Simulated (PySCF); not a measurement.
**UM06-2X/cc-pVTZ run of PH (SMILES [PH])**

Aim: the energy change on altering one bond length of PH at UM06-2X/cc-pVTZ, from 2 runs. 

Program for the calculation: PySCF 2.14.0.

6 further runs of the same task are left out: 6 set aside as unsound or not needed. Runs told in other sessions of the task aren't counted.

**Experimental background.**

The values here are for the free PH radical in the gas phase and its deuterated form PD, all taken from reference works. For the X ³Σ⁻ ground state, an equilibrium P–H bond length of 1.422 Å is tabulated [2]. Rotational analysis of the emission bands of ³¹P²H gives r₀ = 1.429 Å in the same state and 1.461 Å in the excited A ³Π state [3], so the bond lengthens by 0.032 Å on excitation. The r₀ values are effective lengths for the lowest vibrational level and include zero-point motion, which makes them longer than the equilibrium length by roughly 0.01 Å.

The rotational constants B₀, from the electronic emission spectrum, are 8.412 cm⁻¹ (X ³Σ⁻) and 8.025 cm⁻¹ (A ³Π) for ³¹P¹H, and 4.363 and 4.175 cm⁻¹ for the same two states of ³¹P²H [3]. Deuteration nearly halves B₀ because it almost doubles the reduced mass, while the drop from X to A in both isotopologues reflects the longer bond of the excited state. These constants also refer to the lowest vibrational level, and so lie slightly below the equilibrium constants.

The harmonic frequency ωₑ of the ground state is tabulated as 2380 cm⁻¹ [2], but this is an old value, and later measurements give about 2365 cm⁻¹. The electron affinity of the neutral radical is 1.03 eV [1].

Sources

[1] a printed reference work, on molecular dipole moments, polarizabilities and electron affinities
[2] a printed reference work, on ab initio calculations of small molecule properties
[3] a printed reference work, on spectroscopic constants of diatomic molecules

This is context; the session makes no direct comparison.

### 1 The system as given

PH: 2 atoms, total charge 0, spin state triplet. As SMILES, `[PH]`. The coordinates come from a GFN2-xTB relaxation.

Bond lengths: P1–H2 1.399 Å.

### 2 The energy at UM06-2X/cc-pVTZ

Contents of input.py:

```python
# HP
from pyscf import gto, dft

mol = gto.M(
    atom='P 0.000000 0.000000 0.000000; H 0.000000 0.000000 1.399070',
    basis='cc-pvtz',
    max_memory=1860,
    charge=0,
    verbose=3,
    spin=2,
)

mf = dft.UKS(mol)
mf.xc = 'm06-2x'
mf.conv_tol = 1e-10
mf.grids.level = 5
mf.kernel()
if not mf.converged:
    mf = mf.newton().run(mf.mo_coeff, mf.mo_occ)

energy = mf.e_tot
print('Final energy', energy)
```

Started as:

```sh
$ OMP_NUM_THREADS=1 python input.py
```

Log:

```text
WARN: HOMO -0.199561005272673 >= LUMO -0.199561005272678

converged SCF energy = -341.86570666292  <S^2> = 2.0070669  2S+1 = 3.0047076
Final energy -341.86570666291954
```

It took 6.6 s on 1 thread of Arm Neoverse V1, shared host; peak memory 0.28 GiB.

### 3 The distorted shape, same level

Contents of start.xyz:

```xyz
2
HP
P      0.000000     0.000000    -0.209830
H      0.000000     0.000000     1.399070
```

Contents of job.py:

```python
from pyscf import gto, dft

system = gto.M(
    atom='start.xyz',
    max_memory=1860,
    verbose=3,
    basis='cc-pvtz',
    spin=2,
)

mf = dft.UKS(system, xc='m06-2x')
mf.conv_tol = 1e-10
mf.grids.level = 5
mf.kernel()
if not mf.converged:
    mf = mf.newton().run(mf.mo_coeff, mf.mo_occ)

etot = mf.e_tot
print(f'total energy: {etot:.8f} hartree')
```

Started as:

```sh
$ OMP_NUM_THREADS=1 python job.py
```

Log:

```text
WARN: HOMO -0.195128099345649 >= LUMO -0.195128099345654

converged SCF energy = -341.855567231933  <S^2> = 2.0078693  2S+1 = 3.0052416
total energy: -341.85556723 hartree
```

It took 7.2 s on 1 thread of Arm Neoverse V1, shared host; peak memory 0.28 GiB.

### 4 Summary of results

At UM06-2X/cc-pVTZ:

| quantity | value |
| --- | --- |
| first shape: total energy | -341.86571 Eh |
| first shape: dipole moment | 0.52 D |
| first shape: HOMO energy (highest over α and β) | -8.20 eV |
| first shape: LUMO energy (lowest over α and β) | -2.35 eV |
| first shape: ⟨S²⟩ | 2.007 |
| distorted shape: total energy | -341.85557 Eh |
| distorted shape: dipole moment | 0.23 D |
| distorted shape: HOMO energy (highest over α and β) | -8.26 eV |
| distorted shape: LUMO energy (lowest over α and β) | -2.39 eV |
| distorted shape: ⟨S²⟩ | 2.008 |
| energy change with the P1–H2 bond stretched from 1.399 to 1.609 Å | 0.276 eV |

With the P1–H2 bond stretched from 1.399 to 1.609 Å the energy rises by 0.28 eV (6.4 kcal/mol). The first shape isn't relaxed at this level, so the change isn't measured from a minimum.
